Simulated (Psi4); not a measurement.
# K2 (SMILES [K][K]) at B3LYP/def2-QZVPD (sweep point 6)

Aim: a geometry optimisation of K2. 

The calculation is run with Psi4 1.11.

3 further runs of the same task are left out: 3 set aside as unsound or not needed.

**What is known from experiment.**

Measured properties of the free K$_2$ molecule

Q: How strongly is the gas-phase dimer bound?
A: Compiled values of the bond dissociation energy are $53$ kJ/mol [1], $53.6 \pm 4.2$ kJ/mol [3] and $57$ kJ/mol [2]. The last is high against the usual value of about $53$ kJ/mol, though it lies within the uncertainty quoted in [3].

Q: How much energy does it take to ionize the molecule?
A: Reference works give the first ionization energy as $4.06$ eV [4], $4.064$ eV for the ground state [5], and $392$ kJ/mol [1]. The three agree within rounding, but compilations may draw on the same measurement, so this need not be independent confirmation.

Q: How long is the bond?
A: The compiled equilibrium distances are $3.92$ Å [5] and $3.91$ Å, the latter from band spectra [7]. 

Q: What is the stretching frequency?
A: The compiled harmonic constant is $92.09$ cm$^{-1}$ [5]. It can be compared directly with a computed harmonic frequency, whereas the observed fundamental lies lower by roughly $0.6$ cm$^{-1}$ because of anharmonicity.

Q: How polarizable is the molecule?
A: A compiled value for the average dipole polarizability of the ground state is $61 \times 10^{-24}$ cm$^3$ [6]. This is an old beam result and probably too low: later measurements give roughly $70$ to $80 \times 10^{-24}$ cm$^3$.

Sources

[1] a printed reference work, on bond dissociation and ionization energies of small molecules
[2] a printed reference work, on melting points, boiling points and bond dissociation energies
[3] a printed reference work, on dissociation energies of small intermetallic molecules
[4] a printed reference work, on ionic radii, ionisation potentials and electron affinities
[5] a printed reference work, on atomic polarizabilities and spectroscopic constants of diatomic molecules
[6] a printed reference work, on average electric dipole polarizabilities of molecules
[7] a printed reference work, on interatomic potentials and constants of diatomic molecules

This is context; the session makes no direct comparison.

## 1. The structure to begin with

K2 has 2 atoms, charge 0, and is taken as a singlet. SMILES: `[K][K]`. The shape comes from GFN2-xTB, which is rough for such elements, and wasn't checked as a minimum. The run starts from this shape.

Bond lengths: K1–K2 3.390 Å.

## 2. A structure relaxation at B3LYP/def2-QZVPD (sweep point 6)

calc.inp reads:

```
memory 1600 mb

molecule {
  0 1
  K      0.000000     0.000000     0.000000
  K      0.000000     0.000000     3.390500
  symmetry c1
}

set {
  basis                def2-QZVPD
  puream               true
  scf_type             pk
  dft_radial_points    99
  dft_spherical_points 590
  g_convergence        gau_tight
  geom_maxiter         50
}

result, w = optimize('b3lyp', return_wfn=True)
print_variables()
```

Command:

```console
$ psi4 -i calc.inp -o calc.out -n 1
```

calc.out:

```text
[...]
  Running in c1 symmetry.
[...]
  Nuclear repulsion =   56.343599189461735
[...]
  Multiplicity = 1
[...]
  Nalpha       = 19
  Nbeta        = 19
[...]
    Number of basis functions: 112
[...]
   @RKS iter   1: -1199.84841406030205   -1.79370e-01   2.23321e-03 ADIIS/DIIS
[...]
   @RKS iter   2: -1199.89582810225920    0.00000e+00   4.07772e-09 DIIS
[...]
  @RKS Final Energy: -1199.89582810225920
   => Energetics <=
    Nuclear Repulsion Energy =             48.1298591037315475
    One-Electron Energy =               -1744.6178605416375831
    Two-Electron Energy =                 550.4068529838228869
    DFT Exchange-Correlation Energy =     -53.8146796481761029
    Empirical Dispersion Energy =           0.0000000000000000
    VV10 Nonlocal Energy =                  0.0000000000000000
    Total Energy =                      -1199.8958281022592018
[...]
 Multipole Moments:
 ------------------------------------------------------------------------------------
     Multipole            Electronic (a.u.)      Nuclear  (a.u.)        Total (a.u.)
 ------------------------------------------------------------------------------------
 L = 1.  Multiply by 2.5417464519 to convert [e a0] to [Debye]
 Dipole X            :         -0.0000000            0.0000000           -0.0000000
 Dipole Y            :         -0.0000000            0.0000000           -0.0000000
 Dipole Z            :          0.0000000            0.0000000            0.0000000
 Magnitude           :                                                    0.0000000
[...]
  -Total Gradient:
     Atom            X                  Y                   Z
    ------   -----------------  -----------------  -----------------
       1        0.000000000001    -0.000000000000     0.000000051744
       2        0.000000000000    -0.000000000000    -0.000000051743
[...]
    Final optimized geometry and variables:
    Molecular point group: c1
    Full point group: D_inf_h
    Geometry (in Angstrom), charge = 0, multiplicity = 1:
    K            0.000000000000     0.000000000000    -1.984557783975
    K            0.000000000000     0.000000000000     1.984557783975
  Variable Map:
  ----------------------------------------------------------------------------
  "CURRENT ENERGY"              =>   -1199.895828102259
  "CURRENT REFERENCE ENERGY"    =>   -1199.895828102259
  "DD SOLVATION ENERGY"         =>       0.000000000000
  "DFT FUNCTIONAL TOTAL ENERGY" =>   -1199.895828102259
  "DFT TOTAL ENERGY"            =>   -1199.895828102259
  "DFT VV10 ENERGY"             =>       0.000000000000
[...]
```

The script printed:

```text
Optimizer: Optimization complete!
```

It took 2.1 min on 1 thread of Intel Xeon Platinum 8488C (Sapphire Rapids), shared host; peak memory 0.76 GiB.

The path in brief:

```
step  energy from the first frame kept (eV)  largest force (eV/Å)
   0                                 0.0000                0.4981
   1                                -0.0790                0.2802
   2                                -0.1196                0.0996
   3                                -0.1265                0.0236
   4                                -0.1270                0.0025
   5                                -0.1270                0.0003
   6                                -0.1270                0.0000
   7                                -0.1270                0.0000
```

After the run. Bond lengths: K1–K2 3.969 Å.

## 3. What came out

At B3LYP/def2-QZVPD (sweep point 6):

| quantity | value |
| --- | --- |
| total energy at the end | -1199.89583 Eh |
| dipole moment | 0.00 D |
| HOMO energy | -2.89 eV |
| LUMO energy | -1.40 eV |
| HOMO–LUMO gap | 1.48 eV |
| bond length | 3.969 Å |

What this shows: At the final geometry: Bond lengths: K1–K2 3.969 Å. The optimisation took 8 steps and changed the energy by -0.127 eV.
